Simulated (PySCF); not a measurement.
# SiH4 (SMILES [H][Si]([H])([H])[H]): CISD/STO-3G

What is the energy change on altering one bond length of SiH4 at CISD/STO-3G? The job is set up through a Python script.

The results are computed with PySCF 2.14.0.

13 further runs of the same task are left out: 1 that didn't finish, 12 set aside as unsound or not needed.

**What is known from experiment.**

All values here are for the gas-phase molecule and come from reference works, so they suit general comparison rather than fine tests. The Si–H bond length is given as 1.480 ± 0.005 Å [3], with 1.479 Å [1] and 1.481 Å [2] beside it.

The vibrational fundamentals include the symmetric stretch ν₁ (a₁) at 2187.0 cm⁻¹, the antisymmetric stretch ν₃ (t₂) at 2190.6 cm⁻¹ and the bend ν₄ (t₂) at 914.2 cm⁻¹ [7]. Anharmonicity puts the observed stretches roughly 80 cm⁻¹ below harmonic frequencies, far more than the gap between the two.

The standard enthalpy of formation of the gas is 34.3 kJ/mol [4]; another compilation gives 8.2 kcal/mol at 298.15 K [6], which is the same value within rounding. Relative to a static reaction energy from solid silicon and H₂, zero-point motion raises the enthalpy by about 20 kJ/mol, and thermal terms at room temperature lower it by about 10 kJ/mol.

The first ionisation energy is 11.00 ± 0.02 eV [10]. This corresponds to the adiabatic threshold; vertical ionisation lies more than 1 eV higher, because the cation distorts strongly from the tetrahedral shape.

For the Si 2p core level, Rydberg series limits in soft X-ray absorption lie at 107.2 eV (2p₃/₂) and 107.8 eV (2p₁/₂) [9]. The difference of 0.6 eV is the spin-orbit splitting. Photoelectron spectroscopy gives a Si 2p binding energy of 107.1 eV [12], slightly below both limits.

Gas-kinetic measurements give Arrhenius activation energies for hydrogen abstraction. For attack by CF₃ they are 4.9 kcal/mol with SiH₄ and 6.0 kcal/mol with SiD₄; for CH₃ they are 6.9 and 8.2 kcal/mol [8]. Deuteration thus raises the activation energy by 1.1 and 1.3 kcal/mol, in the direction expected from the lower zero-point energy of the Si–D bond. These are fitted rate parameters, not classical barrier heights.

The remaining values are less secure. The bend ν₂ (e) is listed at 974.6 cm⁻¹ [7], a little above the usual value of about 970 cm⁻¹. Stretching frequencies of 2180 cm⁻¹ (symmetric) and 2183 cm⁻¹ (antisymmetric) [1] are old and several cm⁻¹ too low. A formation enthalpy of 30.54 kJ/mol [5] is likewise an older figure, below the now usual 34 kJ/mol. The average dipole polarizability of 5.44 × 10⁻²⁴ cm³ [11] is unusually high, the usual value being about 4.8 × 10⁻²⁴ cm³.

Sources

[1] a printed reference work, on XH stretching frequencies of simple hydrides
[2] a printed reference work, on equilibrium geometries of small hydride molecules
[3] a printed reference work, on bond lengths and angles of inorganic molecules
[4] a printed reference work, on standard thermodynamic data of inorganic substances
[5] a printed reference work, on standard thermochemical data of inorganic and organic substances
[6] a printed reference work, on standard thermochemical properties of inorganic compounds
[7] a printed reference work, on vibrational frequencies of small polyatomic molecules
[8] a printed reference work, on gas-phase hydrogen abstraction by radicals from silanes
[9] a printed reference work, on synchrotron absorption and photoionization spectroscopy of molecules
[10] a printed reference work, on ionisation energies of gas-phase atoms and small molecules
[11] a printed reference work, on average electric dipole polarizabilities of molecules
[12] a printed reference work, on core-level binding energies from photoelectron spectroscopy

The runs below aren't set against these values.

### Step 1. The molecule

SiH4 has 5 atoms, charge 0, and is taken as a singlet. SMILES: `[H][Si]([H])([H])[H]`. Geometry: relaxed at GFN2-xTB.

Bond lengths: Si1–H2 1.461 Å, Si1–H3 1.461 Å, Si1–H4 1.461 Å, Si1–H5 1.461 Å. Angles: H2–Si1–H3 109.5°, H2–Si1–H4 109.5°, H2–Si1–H5 109.5°, H3–Si1–H4 109.5°, H3–Si1–H5 109.5°, H4–Si1–H5 109.5°.

### Step 2. The energy at CISD/STO-3G

Contents of input.py:

```python
from pyscf import gto, scf, ci

system = gto.Mole()
system.atom = '''
Si     0.000113    -0.000076     0.000170
H      0.021354    -0.036717     2.760663
H      2.595444     0.021278    -0.940630
H     -1.316345     2.261435    -0.880083
H     -1.300566    -2.245921    -0.940120
'''
system.basis = 'sto-3g'
system.max_memory = 1860
system.charge = 0
system.verbose = 4
system.unit = 'bohr'
system.build()

calc0 = scf.RHF(system)
calc0.conv_tol = 1e-10
calc0.kernel()
if not calc0.converged:
    calc0 = calc0.newton().run(calc0.mo_coeff, calc0.mo_occ)

cisd = ci.CISD(calc0, frozen=5)
cisd.kernel()
energy = cisd.e_tot
print('Final energy', energy)
```

Launch:

```
OMP_NUM_THREADS=1 python input.py
```

Output:

```text
PySCF version 2.14.0

[INPUT] num. atoms = 5
[INPUT] num. electrons = 18
[INPUT] charge = 0
[INPUT] spin (= nelec alpha-beta = 2S) = 0
[INPUT] symmetry False subgroup None
[INPUT] Mole.unit = bohr
[INPUT] Symbol           X                Y                Z      unit          X                Y                Z       unit  Magmom
[INPUT]  1 Si     0.000059797025  -0.000040217468   0.000089960126 AA    0.000113000000  -0.000076000000   0.000170000000 Bohr   0.0
[INPUT]  2 H      0.011300050162  -0.019429799653   1.460879946630 AA    0.021354000000  -0.036717000000   2.760663000000 Bohr   0.0
[INPUT]  3 H      1.373449817019   0.011259832694  -0.497759959908 AA    2.595444000000   0.021278000000  -0.940630000000 Bohr   0.0
[INPUT]  4 H     -0.696579775708   1.196699865977  -0.465719867318 AA   -1.316345000000   2.261435000000  -0.880083000000 Bohr   0.0
[INPUT]  5 H     -0.688229888497  -1.188490210727  -0.497490079530 AA   -1.300566000000  -2.245921000000  -0.940120000000 Bohr   0.0

nuclear repulsion = 21.615748272515
number of shells = 9
number of NR pGTOs = 39
number of NR cGTOs = 13
basis = sto-3g
ecp = {}

******** <class 'pyscf.scf.hf.RHF'> ********
method = RHF
initial guess = minao
damping factor = 0
level_shift factor = 0
DIIS = <class 'pyscf.scf.diis.CDIIS'>
diis_start_cycle = 1
diis_space = 8
diis_damp = 0
SCF conv_tol = 1e-10
SCF conv_tol_grad = None
SCF max_cycles = 50
direct_scf = True
direct_scf_tol = 1e-13
Set gradient conv threshold to 1e-05
Initial guess from minao.
init E= -287.340965079575
  HOMO = -0.377885111339374  LUMO = 0.407685771653341  gap/eV = 21.37647
cycle= 1 E= -287.910786865608  delta_E= -0.57  |g|= 0.0765  |ddm|= 1.99
  HOMO = -0.426148133639706  LUMO = 0.534457693197689  gap/eV = 26.13942
cycle= 2 E= -287.913807650276  delta_E= -0.00302  |g|= 0.018  |ddm|= 0.142
  HOMO = -0.42538142004662  LUMO = 0.540082766038507  gap/eV = 26.27162
cycle= 3 E= -287.9139838794  delta_E= -0.000176  |g|= 0.000664  |ddm|= 0.0421
  HOMO = -0.425820177157044  LUMO = 0.539673298811534  gap/eV = 26.27242
cycle= 4 E= -287.913984041465  delta_E= -1.62e-07  |g|= 2.5e-05  |ddm|= 0.00119
  HOMO = -0.425826446358057  LUMO = 0.539663270948151  gap/eV = 26.27231
cycle= 5 E= -287.913984041559  delta_E= -9.33e-11  |g|= 8.86e-08  |ddm|= 2.15e-05
  HOMO = -0.425826578468567  LUMO = 0.539663543843065  gap/eV = 26.27232
Extra cycle  E= -287.913984041559  delta_E= -5.68e-14  |g|= 1.65e-08  |ddm|= 1.29e-07
converged SCF energy = -287.913984041559

******** <class 'pyscf.ci.cisd.RCISD'> ********
CISD nocc = 4, nmo = 8
frozen orbitals 5
max_cycle = 50
direct = 0
conv_tol = 1e-09
max_cycle = 50
max_space = 12
lindep = 0
nroots = 1
Init t2, MP2 energy = -0.0450576200748868
RCISD converged
E(RCISD) = -287.9797081640282  E_corr = -0.06572412246942891
Final energy -287.97970816402824
```

It took 0.66 s on 1 thread of Arm Neoverse V1, shared host; peak memory 0.1 GiB.

### Step 3. The distorted shape at the same level

Contents of calc.py:

```python
from pyscf import gto, ci

mol = gto.Mole()
mol.atom = '''
Si    -1.098660    -0.009080     0.398373
H     -1.087420    -0.028470     1.859163
H      1.373450     0.011260    -0.497760
H     -1.795300     1.187660    -0.067437
H     -1.786950    -1.197530    -0.099207
'''
mol.basis = 'sto-3g'
mol.charge = 0
mol.verbose = 4
mol.spin = 0
mol.max_memory = 1860
mol.build()

mf = mol.RHF()
mf.conv_tol = 1e-10
mf.kernel()
if not mf.converged:
    mf = mf.newton().run(mf.mo_coeff, mf.mo_occ)

cisd = ci.CISD(mf, frozen=5)
cisd.kernel()
energy = cisd.e_tot
print(f'total energy: {energy:.8f} hartree')
```

Launch:

```
OMP_NUM_THREADS=1 python calc.py
```

Output:

```text
PySCF version 2.14.0

[INPUT] num. atoms = 5
[INPUT] num. electrons = 18
[INPUT] charge = 0
[INPUT] spin (= nelec alpha-beta = 2S) = 0
[INPUT] symmetry False subgroup None
[INPUT] Mole.unit = angstrom
[INPUT] Symbol           X                Y                Z      unit          X                Y                Z       unit  Magmom
[INPUT]  1 Si    -1.098660000000  -0.009080000000   0.398373000000 AA   -2.076166504015  -0.017158713211   0.752815865421 Bohr   0.0
[INPUT]  2 H     -1.087420000000  -0.028470000000   1.859163000000 AA   -2.054925982375  -0.053800502766   3.513308890925 Bohr   0.0
[INPUT]  3 H      1.373450000000   0.011260000000  -0.497760000000 AA    2.595444345784   0.021278316163  -0.940630075764 Bohr   0.0
[INPUT]  4 H     -1.795300000000   1.187660000000  -0.067437000000 AA   -3.392625311432   2.244352129101  -0.127437460662 Bohr   0.0
[INPUT]  5 H     -1.786950000000  -1.197530000000  -0.099207000000 AA   -3.376846098292  -2.263003725950  -0.187474059640 Bohr   0.0

nuclear repulsion = 19.1623150634611
number of shells = 9
number of NR pGTOs = 39
number of NR cGTOs = 13
basis = sto-3g
ecp = {}

******** <class 'pyscf.scf.hf.RHF'> ********
method = RHF
initial guess = minao
damping factor = 0
level_shift factor = 0
DIIS = <class 'pyscf.scf.diis.CDIIS'>
diis_start_cycle = 1
diis_space = 8
diis_damp = 0
SCF conv_tol = 1e-10
SCF conv_tol_grad = None
SCF max_cycles = 50
direct_scf = True
direct_scf_tol = 1e-13
Set gradient conv threshold to 1e-05
Initial guess from minao.
init E= -287.051774147387
  HOMO = -0.177969874296852  LUMO = 0.0270131830666611  gap/eV = 5.57787
cycle= 1 E= -287.638866343727  delta_E= -0.587  |g|= 0.18  |ddm|= 2.09
  HOMO = -0.17999127531018  LUMO = 0.15945896434977  gap/eV = 9.23691
cycle= 2 E= -287.662541416294  delta_E= -0.0237  |g|= 0.102  |ddm|= 0.742
  HOMO = -0.209499677251428  LUMO = 0.152904479446419  gap/eV = 9.86152
cycle= 3 E= -287.669210846481  delta_E= -0.00667  |g|= 0.0115  |ddm|= 0.244
  HOMO = -0.219483738768211  LUMO = 0.152357745621952  gap/eV = 10.11832
cycle= 4 E= -287.669303538423  delta_E= -9.27e-05  |g|= 0.00164  |ddm|= 0.0291
  HOMO = -0.217508392076035  LUMO = 0.152323943101369  gap/eV = 10.06365
cycle= 5 E= -287.669305167995  delta_E= -1.63e-06  |g|= 7.21e-05  |ddm|= 0.00352
  HOMO = -0.217539265650224  LUMO = 0.152445642000113  gap/eV = 10.06780
cycle= 6 E= -287.66930517116  delta_E= -3.16e-09  |g|= 4.04e-06  |ddm|= 0.000197
  HOMO = -0.217529442106984  LUMO = 0.152436600550168  gap/eV = 10.06729
cycle= 7 E= -287.66930517117  delta_E= -9.78e-12  |g|= 6.04e-07  |ddm|= 1.01e-05
  HOMO = -0.217531011925378  LUMO = 0.1524375480364  gap/eV = 10.06736
Extra cycle  E= -287.66930517117  delta_E= 5.68e-14  |g|= 1.97e-07  |ddm|= 1.76e-06
converged SCF energy = -287.66930517117

******** <class 'pyscf.ci.cisd.RCISD'> ********
CISD nocc = 4, nmo = 8
frozen orbitals 5
max_cycle = 50
direct = 0
conv_tol = 1e-09
max_cycle = 50
max_space = 12
lindep = 0
nroots = 1
Init t2, MP2 energy = -0.0892076563354065
RCISD converged
E(RCISD) = -287.8093283907077  E_corr = -0.1400232195379907
total energy: -287.80932839 hartree
```

Wall time 0.74 s (1 thread of Arm Neoverse V1, shared host); peak memory 0.12 GiB.

### Step 4. Results

Level: CISD/STO-3G, 5 core orbitals frozen.

| quantity | value |
| --- | --- |
| first shape: total energy | -287.97971 Eh |
| first shape: dipole moment (Hartree–Fock density) | 0.00 D |
| first shape: HOMO energy (Hartree–Fock orbitals) | -11.59 eV |
| first shape: LUMO energy (Hartree–Fock orbitals) | 14.68 eV |
| first shape: HOMO–LUMO gap (Hartree–Fock orbitals) | 26.27 eV |
| first shape: correlation energy (5 core orbitals frozen) | -65.7 mEh |
| distorted shape: total energy | -287.80933 Eh |
| distorted shape: dipole moment (Hartree–Fock density) | 1.27 D |
| distorted shape: HOMO energy (Hartree–Fock orbitals) | -5.92 eV |
| distorted shape: LUMO energy (Hartree–Fock orbitals) | 4.15 eV |
| distorted shape: HOMO–LUMO gap (Hartree–Fock orbitals) | 10.07 eV |
| distorted shape: correlation energy (5 core orbitals frozen) | -140.0 mEh |
| energy change with the Si1–H3 bond stretched from 1.461 to 2.630 Å | 4.636 eV |

In words: One bond (distorted shape) is far stretched, which a spin-restricted single reference describes badly; a broken-symmetry solution may lie lower. With the Si1–H3 bond stretched from 1.461 to 2.630 Å the energy rises by 4.64 eV (447 kJ/mol). The first shape isn't relaxed at this level, so the change isn't measured from a minimum. A restricted reference can't describe the breaking bond well at this length. The minimal basis adds a large error of its own. Mulliken charges (first shape) of the mean-field density run from -0.16 on H4 to +0.63 on Si1; they depend strongly on the basis. Mulliken charges (distorted shape) of the mean-field density run from -0.18 on H3 to +0.60 on Si1.
